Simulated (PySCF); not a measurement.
# PF3 (phosphorus trifluoride): r2SCAN/STO-3G

Aim: the vertical singlet–triplet gap of PF3 (phosphorus trifluoride) at r2SCAN/STO-3G, from 2 runs. 

Program for the calculation: PySCF 2.14.0.

13 further runs of the same task are left out: 4 that didn't finish, 9 set aside as unsound or not needed.

**Experimental background.**

These values describe the free PF₃ molecule in the gas phase, a pyramidal symmetric top, and all come from reference works. The rotational constant for the axes perpendicular to the symmetry axis (A = B) is 7819.9 MHz, compiled from rotational spectroscopy [5]. Another compilation gives 0.260847 cm⁻¹ [4], which on conversion agrees to about 0.1 MHz.

All four fundamentals appear in two compilations each. The symmetric stretch ν₁ (A₁) is put at 893.2 cm⁻¹ [2] and 892 cm⁻¹ [3], and the symmetric bend ν₂ (A₁) at 486.5 cm⁻¹ [2] and 487 cm⁻¹ [3]. The degenerate stretch ν₃ (E) is put at 858.4 cm⁻¹ [2] and 860 cm⁻¹ [1], and the degenerate bend ν₄ (E) at 345.6 cm⁻¹ [2] and 344 cm⁻¹ [1]. Within each pair the difference is below 2 cm⁻¹. Because these are observed fundamentals, harmonic wavenumbers calculated for the static molecule should lie higher, by roughly 10 cm⁻¹ for the stretches.

The dipole moment is given as 1.03 D [9] and 1.0 D [7]. For the geometry, one work gives a P–F length of 157 pm and an F–P–F angle of 97.7° [6]. Another gives a length of 1.56 Å, from gas electron diffraction or microwave work [8].

The first ionisation energy is 12.30 eV [13]. This matches the vertical energy usually reported for PF₃; the adiabatic energy is lower. The electron affinity is given as −1 eV [13], the negative sign meaning that the anion lies above the neutral molecule and a free electron.

The enthalpy of formation is less settled. The standard value for the gas is given as −958.4 kJ/mol [10], whereas other compilations have about −919 kJ/mol. A value of −944.8 kJ/mol, derived from the reaction of CaF₂ with PCl₃ [12], is 13.6 kJ/mol less negative than the first. An older value for the ideal gas, formed from the elements at 0 K, is −224.0 ± 0.9 kcal/mol [11]. Any comparison must use the same reference form of phosphorus, since red phosphorus lies below white by roughly 18 kJ/mol per mole of atoms.

Three geometric values are doubtful. A P–F length of 1.54 Å [7] is an old value and is short against the usual 1.57 Å. The accompanying F–P–F angle of 104° [7] is also old and is clearly too wide, the usual angle being about 97.8°. An angle of 96.9°, from gas electron diffraction or microwave work [8], is much closer but still slightly low, and later gas-phase work favours the larger angle.

Sources

[1] a printed reference work, on vibrational frequencies and rotational constants of small molecules
[2] a printed reference work, on vibrational frequencies of pyramidal inorganic molecules and ions
[3] a printed reference work, on rotational constants, vibrational frequencies and rotation barriers of molecules
[4] a printed reference work, on rotational constants and geometries of four-atomic molecules
[5] a printed reference work, on rotational energy levels of symmetric rotor molecules
[6] a printed reference work, on bonding and geometry of period 3 fluorides
[7] a printed reference work, on dipole moments and bond data of small molecules
[8] a printed reference work, on shapes of AB3 molecules and bond angles
[9] a printed reference work, on dielectric and dipole properties of inorganic substances
[10] a printed reference work, on standard thermodynamic properties of inorganic substances
[11] a printed reference work, on enthalpies of formation of small gas molecules
[12] a printed reference work, on thermochemistry and electrode potentials of phosphorus compounds
[13] a printed reference work, on absolute electronegativity and hardness of atoms and ligands

The runs below aren't set against these values.

**1. The system as given**

PF3: 4 atoms, total charge 0, spin state singlet. As SMILES, `FP(F)F`. The coordinates come from a PBE0-D4/def2-TZVP relaxation.

Bond lengths: F1–P2 1.572 Å, P2–F3 1.572 Å, P2–F4 1.572 Å. Angles: F1–P2–F3 97.6°, F1–P2–F4 97.6°, F3–P2–F4 97.6°.

**2. The energy at r2SCAN/STO-3G**

job.py reads:

```python
from pyscf import gto, dft

mol = gto.Mole()
mol.atom = '''
F    0.834400  -0.663200   0.874500
P   -0.297500   0.314600   0.392300
F   -1.061900  -0.696500  -0.536900
F    0.525000   1.045200  -0.730000
'''
mol.verbose = 3
mol.basis = 'sto-3g'
mol.max_memory = 1860
mol.spin = 0
mol.build()

calc0 = dft.RKS(mol)
calc0.xc = 'r2scan'
calc0.grids.level = 5
calc0.conv_tol = 1e-10
calc0.kernel()
if not calc0.converged:
    calc0 = calc0.newton().run(calc0.mo_coeff, calc0.mo_occ)

e_tot = calc0.e_tot
print(f'total energy: {e_tot:.8f} hartree')
```

Command:

```console
$ OMP_NUM_THREADS=1 python job.py
```

Output:

```text
converged SCF energy = -632.559064395683
total energy: -632.55906440 hartree
```

Wall time 4.8 s (1 thread of Arm Neoverse V1, shared host); peak memory 0.22 GiB.

**3. The triplet, same level**

input.xyz reads:

```xyz
4
F3P
F      0.834400    -0.663200     0.874500
P     -0.297500     0.314600     0.392300
F     -1.061900    -0.696500    -0.536900
F      0.525000     1.045200    -0.730000
```

calc.py reads:

```python
from pyscf import gto, dft

mol = gto.M(
    atom='input.xyz',
    spin=2,
    basis='sto-3g',
    verbose=3,
    max_memory=1860,
)

mf = dft.UKS(mol)
mf.xc = 'r2scan'
mf.grids.level = 5
mf.conv_tol = 1e-10
mf.kernel()
if not mf.converged:
    mf = mf.newton().run(mf.mo_coeff, mf.mo_occ)

etot = mf.e_tot
print('Final energy', etot)
```

Command:

```console
$ OMP_NUM_THREADS=1 python calc.py
```

Output:

```text
WARN: HOMO 0.0717174980364215 >= LUMO -0.308747631900679

WARN: HOMO 0.189846971096148 >= LUMO 0.0100444070384981

WARN: HOMO 0.190328232524166 >= LUMO -0.0376257252173331

WARN: HOMO 0.205796128323607 >= LUMO -0.0436974983432646

WARN: HOMO 0.202600921828939 >= LUMO -0.0510596271047597

WARN: HOMO 0.202002994694372 >= LUMO -0.0520522749318548

WARN: HOMO 0.202508379049926 >= LUMO -0.0519494997289118

WARN: HOMO 0.202483510767324 >= LUMO -0.0519084376425913

WARN: HOMO 0.202494842995379 >= LUMO -0.0518870847770377

WARN: HOMO 0.202494821559482 >= LUMO -0.0518862043893417

WARN: HOMO 0.202494529086555 >= LUMO -0.0518864811888342

WARN: HOMO 0.202494154025657 >= LUMO -0.0518863568436447

WARN: HOMO 0.202330547723663 >= LUMO -0.0518347586122556

WARN: HOMO 0.202367599246029 >= LUMO -0.0518442011642705

WARN: HOMO 0.202392045746441 >= LUMO -0.0518527148581402

WARN: HOMO 0.202411633591658 >= LUMO -0.0518590414860978

WARN: HOMO 0.202389909994675 >= LUMO -0.0518530200306057

WARN: HOMO 0.202395055078821 >= LUMO -0.0518554945893807

WARN: HOMO 0.201986048655865 >= LUMO -0.0517448060011272

WARN: HOMO 0.202083653455544 >= LUMO -0.0517704705103766

WARN: HOMO 0.202372073742624 >= LUMO -0.051843366393849

WARN: HOMO 0.202202128403775 >= LUMO -0.0517993508280912

WARN: HOMO 0.202312772869106 >= LUMO -0.0518272922989111

WARN: HOMO 0.20252221416965 >= LUMO -0.0518783544407568

WARN: HOMO 0.202474462625749 >= LUMO -0.0518667878984931

WARN: HOMO 0.202481428777017 >= LUMO -0.0518685145387072

WARN: HOMO 0.202486807398835 >= LUMO -0.0518698251417223

WARN: HOMO 0.202487671358058 >= LUMO -0.051870034956501

WARN: HOMO 0.202487656389153 >= LUMO -0.0518700123108508

converged SCF energy = -632.273586007449  <S^2> = 2.0019529  2S+1 = 3.0013017
Final energy -632.2735860074495
```

Run time: 22 s. Hardware: 1 thread of Arm Neoverse V1, shared host; peak memory 0.24 GiB.

**4. Outcome**

Level: r2SCAN/STO-3G.

| quantity | value |
| --- | --- |
| singlet: total energy | -632.55906 Eh |
| singlet: dipole moment | 0.63 D |
| singlet: HOMO energy | -2.49 eV |
| singlet: LUMO energy | 6.16 eV |
| singlet: HOMO–LUMO gap | 8.65 eV |
| triplet: total energy | -632.27359 Eh |
| triplet: dipole moment | 0.68 D |
| triplet: ⟨S²⟩ | 2.002 |
| vertical energy of the triplet above the singlet | 7.768 eV |

At this shape the triplet lies 7.77 eV (179 kcal/mol) above the singlet. In a minimal basis such a difference can be off by several eV, whatever the method.
